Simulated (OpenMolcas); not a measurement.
# CH6Si (methylsilane) at SVWN5/def2-SVP

Aim: the energy change on altering one bond length of CH6Si (methylsilane) at SVWN5/def2-SVP, from 2 runs. 

Program for the calculation: OpenMolcas 26.06.

**What is known from experiment.**

Methylsilane is a symmetric rotor whose threefold axis runs along the C–Si bond. A compilation of rotational spectroscopy gives the rotational constant B, perpendicular to that axis, as 10968.96 MHz [5]. The compiled C–Si bond length is 1.867 Å [4], and the compiled electric dipole moment of the gas-phase molecule is 0.735 D [1].

The gas-phase heat of formation from the elements is listed as −8.0 kcal/mol, a compiled experimental value [3]. For breaking one Si–H bond to give CH₃SiH₂ and H, a reference work lists an enthalpy of 374.9 kJ/mol at 298 K [6]; this is an older value, and later work puts it higher. Zero-point energy, only partly offset by thermal terms, places this enthalpy roughly 20 kJ/mol below the static bond energy.

Fragmentation on ionization was studied in the gas phase by electron impact with the retarding potential difference method. The compiled appearance energies are 11.45 ± 0.05 eV for CH₄Si⁺, formed with loss of H₂, 11.80 ± 0.05 eV for CH₅Si⁺, formed with loss of H, and 14.05 ± 0.05 eV for CH₃Si⁺, formed with loss of H₂ and H [2]. Among these three channels, loss of H₂ thus opens first, 0.35 eV below loss of a hydrogen atom. These energies are onsets of ion formation, not adiabatic reaction energies.

Sources

[1] a printed reference work, on gas-phase electric dipole moments of small molecules
[2] a printed reference work, on ionization and appearance potentials of silicon compounds
[3] a printed reference work, on calculated and experimental heats of formation of molecules
[4] a printed reference work, on pi bonding and geometry of small molecules
[5] a printed reference work, on rotational energy levels of symmetric rotor molecules
[6] a printed reference work, on bond dissociation energies of polyatomic molecules

The runs below aren't set against these values.

### 1 The molecule

CH6Si: 8 atoms, total charge 0, spin state singlet. SMILES: `C[SiH3]`. The coordinates come from a GFN2-xTB relaxation.

Bond lengths: C1–Si2 1.896 Å, C1–H3 1.086 Å, C1–H4 1.087 Å, C1–H5 1.087 Å, Si2–H6 1.465 Å, Si2–H7 1.465 Å, Si2–H8 1.465 Å. Some angles: C1–Si2–H6 109.6°, C1–Si2–H7 109.5°, C1–Si2–H8 109.5°, Si2–C1–H3 111.3°, Si2–C1–H4 111.3°, Si2–C1–H5 111.3°, H6–Si2–H7 109.4°, H6–Si2–H8 109.4°, H7–Si2–H8 109.4°, H3–C1–H4 107.6°.

### 2 Energy and forces at SVWN5/def2-SVP

geom.xyz

```xyz
8

C     -0.180870     0.239010    -0.936940
Si     0.167460    -0.221430     0.868820
H     -1.232590     0.115770    -1.179650
H      0.388860    -0.385080    -1.620100
H      0.083930     1.273290    -1.138610
H     -0.619350     0.639390     1.755040
H      1.592670    -0.040160     1.153950
H     -0.200110    -1.620790     1.097500
```

job.input

```
&GATEWAY
 BASLIB=$CurrDir
 COORD=geom.xyz
 BASIS=def2-SVP
 GROUP=NoSym

&SEWARD

&SCF
 KSDFT=SVWN5
 PRORBITALS=1 1

&ALASKA
```

The basis set def2-SVP is read from a file made from the Basis Set Exchange's data (not shown).

Command:

```bash
export MOLCAS_MEM=1860
pymolcas job.input > job.log
```

What it wrote:

```text
--- Start Module: gateway ---
[...]
--- Stop Module: gateway /rc=_RC_ALL_IS_WELL_ ---
[...]
      Basis functions           62
[...]
--- Start Module: scf ---
[...]
       Convergence after  10 Iterations
[...]
::    Total KS-DFT energy                            -329.4903338516
[...]
      Total spin, S                                     0.0000000000
[...]
      Total electronic charge=   26.000000
      Total            charge=   -0.000000
[...]
      Dipole Moment (debye):
      Origin of the operator (angstrom)=    0.0549   -0.0727    0.2853
                   X= -1.2551E-01               Y=  1.6511E-01               Z= -6.4712E-01           Total=  6.7955E-01
      Quadrupole Moment (debye*angstrom):
[...]
--- Stop Module: scf /rc=_RC_ALL_IS_WELL_ ---
[...]
--- Start Module: alaska ---
[...]
 *              Molecular gradients               *
 **************************************************
  Irreducible representation: a
 ------------------------------------------------------------------------------------------
                              X                       Y                       Z
 ------------------------------------------------------------------------------------------
  C1               -3.88097122493036E-03    5.03650472997030E-03   -1.94929505708030E-02
  SI2               4.90670983747021E-03   -6.46623853072037E-03    2.55229550945435E-02
  H3                1.55920067653437E-02    2.23077309134895E-03    2.12884561882376E-03
  H4               -8.80959716281682E-03    9.69804767350713E-03    8.65663827456054E-03
  H5               -4.26263701720864E-03   -1.51233053458393E-02    1.48694963206919E-03
  H6                7.58278825106529E-03   -8.22996306390023E-03   -1.02782983324565E-02
  H7               -1.45188325638257E-02   -1.44477492939482E-03   -4.30350231481091E-03
  H8                3.39053311489501E-03    1.42989563750224E-02   -3.72063740184136E-03
[...]
--- Stop Module: alaska /rc=_RC_ALL_IS_WELL_ ---
[...]
```

Wall time 4.8 s (1 thread of Arm Neoverse V2, shared host); peak memory 0.4 GiB.

### 3 The distorted shape

geom.xyz

```xyz
8

C     -0.355031     0.469225    -1.839801
Si     0.167460    -0.221430     0.868820
H     -1.406751     0.345985    -2.082511
H      0.214699    -0.154865    -2.522961
H     -0.090231     1.503505    -2.041471
H     -0.619350     0.639390     1.755040
H      1.592670    -0.040160     1.153950
H     -0.200110    -1.620790     1.097500
```

job.input

```
&gateway
baslib = $CurrDir
coord = geom.xyz
basis = def2-SVP
group = NoSym
&seward
&scf
ksdft = SVWN5
prorbitals = 1 1
&alaska
```

The basis set def2-SVP is read from a file made from the Basis Set Exchange's data (not shown).

Command:

```bash
export MOLCAS_MEM=1860
pymolcas job.input > job.log
```

What it wrote:

```text
--- Start Module: gateway ---
[...]
--- Stop Module: gateway /rc=_RC_ALL_IS_WELL_ ---
[...]
      Basis functions           62
[...]
--- Start Module: scf ---
[...]
       Convergence after  13 Iterations
[...]
::    Total KS-DFT energy                            -329.3919006866
[...]
      Total spin, S                                     0.0000000000
[...]
      Total electronic charge=   26.000000
      Total            charge=   -0.000000
[...]
      Dipole Moment (debye):
      Origin of the operator (angstrom)=   -0.0019    0.0025   -0.0094
                   X=  4.3237E-02               Y= -5.7350E-02               Z=  2.2500E-01           Total=  2.3619E-01
      Quadrupole Moment (debye*angstrom):
[...]
--- Stop Module: scf /rc=_RC_ALL_IS_WELL_ ---
[...]
--- Start Module: alaska ---
[...]
 *              Molecular gradients               *
 **************************************************
  Irreducible representation: a
 ------------------------------------------------------------------------------------------
                              X                       Y                       Z
 ------------------------------------------------------------------------------------------
  C1               -6.78866537402720E-03    8.86031360381195E-03   -3.44486245320108E-02
  SI2               1.10734310672331E-02   -1.45876489332419E-02    5.73927878331899E-02
  H3                1.66597427475921E-02    5.51912550781708E-03   -8.53851042027665E-03
  H4               -1.27853799641742E-02    1.45407355352907E-02   -6.36859666407918E-04
  H5               -7.28109049509851E-03   -1.54275240366655E-02   -9.28602150277791E-03
  H6                8.74834924903078E-03   -9.72139760297774E-03   -5.81770930482994E-03
  H7               -1.40520709751675E-02   -2.71846770570583E-03    3.69115034629552E-04
  H8                4.42568374462793E-03    1.35348636316719E-02    9.65822558507190E-04
[...]
--- Stop Module: alaska /rc=_RC_ALL_IS_WELL_ ---
[...]
```

Wall time 5.1 s (1 thread of Arm Neoverse V2, shared host); peak memory 0.4 GiB.

### 4 Summary of results

Level: SVWN5/def2-SVP.

| quantity | value |
| --- | --- |
| first shape: total energy | -329.49033 Eh |
| first shape: dipole moment | 0.68 D |
| first shape: HOMO energy | -7.86 eV |
| first shape: LUMO energy | 0.22 eV |
| first shape: HOMO–LUMO gap | 8.08 eV |
| first shape: largest force on an atom | 1.377 eV/Å |
| distorted shape: total energy | -329.39190 Eh |
| distorted shape: dipole moment | 0.24 D |
| distorted shape: HOMO energy | -6.20 eV |
| distorted shape: LUMO energy | -2.64 eV |
| distorted shape: HOMO–LUMO gap | 3.56 eV |
| distorted shape: largest force on an atom | 3.098 eV/Å |
| energy change with the C1–Si2 bond stretched from 1.896 to 2.844 Å | 2.679 eV |

**Reading.** One bond (distorted shape) is far stretched, which a spin-restricted single reference describes badly; a broken-symmetry solution may lie lower. With the C1–Si2 bond stretched from 1.896 to 2.844 Å the energy rises by 2.68 eV (258 kJ/mol). The first shape isn't relaxed at this level, so the change isn't measured from a minimum. A restricted reference can't describe the breaking bond well at this length. The largest force (first shape) is 1.38 eV/Å: the shape isn't a stationary point for this species at this level.
